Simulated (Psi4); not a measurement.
**SiF2 (SMILES F[Si]F) at FNO-CCSD(T)/cc-pVDZ (occ tolerance 0.0003, sweep point 2)**

What is the energy change on altering one bond length of SiF2 at FNO-CCSD(T)/cc-pVDZ (occ tolerance 0.0003, sweep point 2)? 

The calculation is run with Psi4 1.11.

**Experimental background.**

The species is the free difluorosilylene molecule, with a singlet ground state, X ¹A₁. All values are taken from reference works.

Geometry offers the most direct comparison. Microwave spectroscopy gives an equilibrium Si–F distance of 1.590 Å and an equilibrium F–Si–F angle of 100.8° [5], which correspond to the minimum of a calculated potential surface. The effective r₀ angle is 101.0° [4]. The rotational constants A₀ = 1.021, B₀ = 0.294 and C₀ = 0.228 cm⁻¹ [4] belong to the ground vibrational level, so constants computed from a static geometry differ from them by vibrational averaging.

For the gas, the symmetric stretch is given as 853 cm⁻¹ and the bend as 344 cm⁻¹ [3]. A second compilation puts the bend at 345 cm⁻¹, listed with matrix data but possibly from gas-phase work, and the symmetric and antisymmetric stretches of the matrix-isolated molecule at 851.5 and 864.6 cm⁻¹ [2]. These are observed fundamentals. Harmonic frequencies should lie above them, by roughly 10 cm⁻¹ for the stretches and less for the bend. The matrix values also contain a shift due to the host, which a calculation on the free molecule leaves out.

The electric dipole moment of the singlet is 1.23 ± 0.02 D [1].

Two excited states have r₀ structures from electronic spectroscopy. The triplet ³B₁ has a bond length of 1.586 Å and an angle of 113.1°, and the singlet ¹B₁ has 1.601 Å and 115.9° [3]. The origin T₀₀ of the triplet lies 26319.478 cm⁻¹ above the ground state [3]. It connects the lowest vibrational levels of the two states, so its counterpart is the adiabatic energy difference corrected for the change in zero-point energy, not the vertical excitation energy. The singlet A ¹B₁ is excited from the ground state at 225 nm in laser-induced fluorescence on fluorine-containing plasmas [6]. That wavelength marks a vibronic transition and is likewise no measure of the vertical energy.

The enthalpy of formation is much less settled. The values for the gas are −638 ± 6 kJ/mol at 298 K [9], −619 ± 17 kJ/mol from tensimetric work [7], −587.85 kJ/mol [8] and −582 kJ/mol from transpiration measurements [7]. The first two agree within their uncertainties. The last two are older values and carry less weight. With 56 kJ/mol between the extremes, the set can expose a gross error in a computed enthalpy but cannot rank good methods.

The first ionisation energy of 11.29 ± 0.1 eV, from retarding-potential-difference electron impact [10], is an old threshold. Later values are lower, near 10.8 eV, and it is a poor target for calculation.

Sources

[1] a printed reference work, on gas-phase electric dipole moments of inorganic molecules
[2] a printed reference work, on vibrational frequencies of triatomic metal halides
[3] a printed reference work, on spectroscopy of triatomic heavy carbene analogs
[4] a printed reference work, on rotational constants and geometry of small molecules
[5] a printed reference work, on gas-phase molecular structures of inorganic molecules
[6] a printed reference work, on laser-induced fluorescence detection of plasma species
[7] a printed reference work, on structures and heats of formation of silylenes
[8] a printed reference work, on thermochemical and exergy tables of inorganic chemicals
[9] a printed reference work, on enthalpies of formation of free radicals
[10] a printed reference work, on ionization and appearance potentials of silicon compounds

The runs below aren't set against these values.

## Step 1: Starting point

SiF2: 3 atoms, total charge 0, spin state singlet. As SMILES, `F[Si]F`. Geometry: relaxed at GFN2-xTB.

Bond lengths: Si1–F2 1.617 Å, Si1–F3 1.616 Å. Angles: F2–Si1–F3 92.6°.

## Step 2: The energy at FNO-CCSD(T)/cc-pVDZ (occ tolerance 0.0003, sweep point 2)

f2si.dat reads:

```
memory 1600 mb

molecule geom {
  0 1
  Si     0.004220    -0.007680    -0.744810
  F      1.165930    -0.017340     0.380560
  F     -1.170150     0.025020     0.364240
  symmetry c1
}

set {
  basis           cc-pVDZ
  puream          true
  scf_type        pk
  num_frozen_docc 7
  occ_tolerance   0.0003
}

energy("fno-ccsd(t)")
```

The run is started by

```bash
$ psi4 -i f2si.dat -o f2si.out -n 1
```

f2si.out:

```text
[...]
  Running in c1 symmetry.
[...]
  Nuclear repulsion =  100.838229127014060
[...]
  Multiplicity = 1
[...]
  Nalpha       = 16
  Nbeta        = 16
[...]
    Number of basis functions: 46
[...]
   @RHF iter   1:  -487.83468095111795   -8.94819e-01   8.66206e-03 ADIIS/DIIS
[...]
   @RHF iter  10:  -487.89311189177505   -5.68434e-12   7.82041e-09 DIIS
[...]
    Orbital Energies [Eh]
    ---------------------
    Doubly Occupied:
       1A    -68.892594     2A    -26.293950     3A    -26.293408
       4A     -6.229752     5A     -4.332382     6A     -4.331076
       7A     -4.330295     8A     -1.608625     9A     -1.577153
      10A     -0.786050    11A     -0.699480    12A     -0.689254
      13A     -0.673794    14A     -0.636905    15A     -0.618526
      16A     -0.417800
[...]
  @RHF Final Energy:  -487.89311189177505
   => Energetics <=
    Nuclear Repulsion Energy =            100.8382291270140598
    One-Electron Energy =                -880.6405904242523093
    Two-Electron Energy =                 291.9092494054631857
    Total Energy =                       -487.8931118917750496
[...]
 Multipole Moments:
 ------------------------------------------------------------------------------------
     Multipole            Electronic (a.u.)      Nuclear  (a.u.)        Total (a.u.)
 ------------------------------------------------------------------------------------
 L = 1.  Multiply by 2.5417464519 to convert [e a0] to [Debye]
 Dipole X            :          0.0032668           -0.0053135           -0.0020467
 Dipole Y            :          0.1116521           -0.9079333           -0.7962812
 Dipole Z            :         -0.0000000            0.0000000           -0.0000000
 Magnitude           :                                                    0.7962838
[...]
      * MP2 total energy:                   -488.345541105386
[...]
      * MP2 total energy:                   -488.345541105386
[...]
      * MP3 total energy:                   -488.347096653402
[...]
      * CCSD total energy:                  -488.358171729820
[...]
      * CCSD(T) total energy                -488.366554279440
[...]
```

Run time: 6.6 s. Hardware: 1 thread of Intel Xeon Platinum 8259CL at 2.50GHz (Skylake/Cascade Lake), shared host; peak memory 0.28 GiB.

## Step 3: The distorted shape, same level

f2si.dat reads:

```
memory 1600 MB

molecule {
  0 1
  Si    -0.576661    -0.002850    -1.307520
  F      1.165930    -0.017340     0.380560
  F     -1.751031     0.029850    -0.198470
  units angstrom
  symmetry c1
}

set basis cc-pVDZ
set puream true
set scf_type pk
set num_frozen_docc 7
set occ_tolerance 0.0003

energy('fno-ccsd(t)')
print_variables()
```

The run is started by

```bash
$ psi4 -n 1 f2si.dat f2si.out
```

f2si.out:

```text
[...]
  Running in c1 symmetry.
[...]
  Nuclear repulsion =   83.163255960924772
[...]
  Multiplicity = 1
[...]
  Nalpha       = 16
  Nbeta        = 16
[...]
    Number of basis functions: 46
[...]
   @RHF iter   1:  -487.64589433145494   -1.17657e+00   1.16890e-02 DIIS/ADIIS
[...]
   @RHF iter  12:  -487.77388222813119   -8.52651e-13   6.42035e-09 DIIS
[...]
    Orbital Energies [Eh]
    ---------------------
    Doubly Occupied:
       1A    -68.976964     2A    -26.356445     3A    -26.127336
       4A     -6.306498     5A     -4.407385     6A     -4.406788
       7A     -4.404818     8A     -1.648436     9A     -1.361928
      10A     -0.805289    11A     -0.712920    12A     -0.708983
      13A     -0.546678    14A     -0.465796    15A     -0.464708
      16A     -0.424543
[...]
  @RHF Final Energy:  -487.77388222813119
   => Energetics <=
    Nuclear Repulsion Energy =             83.1632559609247721
    One-Electron Energy =                -845.6232447487872150
    Two-Electron Energy =                 274.6861065597312859
    Total Energy =                       -487.7738822281311855
[...]
 Multipole Moments:
 ------------------------------------------------------------------------------------
     Multipole            Electronic (a.u.)      Nuclear  (a.u.)        Total (a.u.)
 ------------------------------------------------------------------------------------
 L = 1.  Multiply by 2.5417464519 to convert [e a0] to [Debye]
 Dipole X            :          1.2010479            0.2307057            1.4317536
 Dipole Y            :         -1.0018673           -1.1365846           -2.1384519
 Dipole Z            :         -0.0000000           -0.0000000           -0.0000000
 Magnitude           :                                                    2.5734986
[...]
      * MP2 total energy:                   -488.237281542430
[...]
      * MP2 total energy:                   -488.237281542430
[...]
      * MP3 total energy:                   -488.233497683371
[...]
      * CCSD total energy:                  -488.249485163084
[...]
      * CCSD(T) total energy                -488.261658597418
[...]
```

Wall time 7.2 s (1 thread of Intel Xeon Platinum 8259CL at 2.50GHz (Skylake/Cascade Lake), shared host); peak memory 0.28 GiB.

## Step 4: Outcome

At FNO-CCSD(T)/cc-pVDZ (occ tolerance 0.0003, sweep point 2), 7 core orbitals frozen:

```
                                                          quantity          value
                                         first shape: total energy  -488.36655 Eh
                  first shape: HOMO energy (Hartree–Fock orbitals)      -11.37 eV
                  first shape: LUMO energy (Hartree–Fock orbitals)        1.04 eV
                first shape: HOMO–LUMO gap (Hartree–Fock orbitals)       12.41 eV
          first shape: correlation energy (7 core orbitals frozen)     -473.4 mEh
                                       first shape: (T) correction      -8.38 mEh
                                        first shape: T1 diagnostic          0.016
                                     distorted shape: total energy  -488.26166 Eh
              distorted shape: HOMO energy (Hartree–Fock orbitals)      -11.55 eV
              distorted shape: LUMO energy (Hartree–Fock orbitals)       -0.65 eV
            distorted shape: HOMO–LUMO gap (Hartree–Fock orbitals)       10.91 eV
      distorted shape: correlation energy (7 core orbitals frozen)     -487.8 mEh
                                   distorted shape: (T) correction     -12.17 mEh
                                    distorted shape: T1 diagnostic          0.029
energy change with the Si1–F2 bond stretched from 1.617 to 2.426 Å       2.854 eV
```

In words: With the Si1–F2 bond stretched from 1.617 to 2.426 Å the energy rises by 2.85 eV (275 kJ/mol). The first shape isn't relaxed at this level, so the change isn't measured from a minimum. The triples (first shape) make up 1.8 % of the correlation energy. The T1 diagnostic (distorted shape) of 0.029 is above the customary mark for such species, so a single reference may not serve. The triples (distorted shape) make up 2.5 % of the correlation energy.
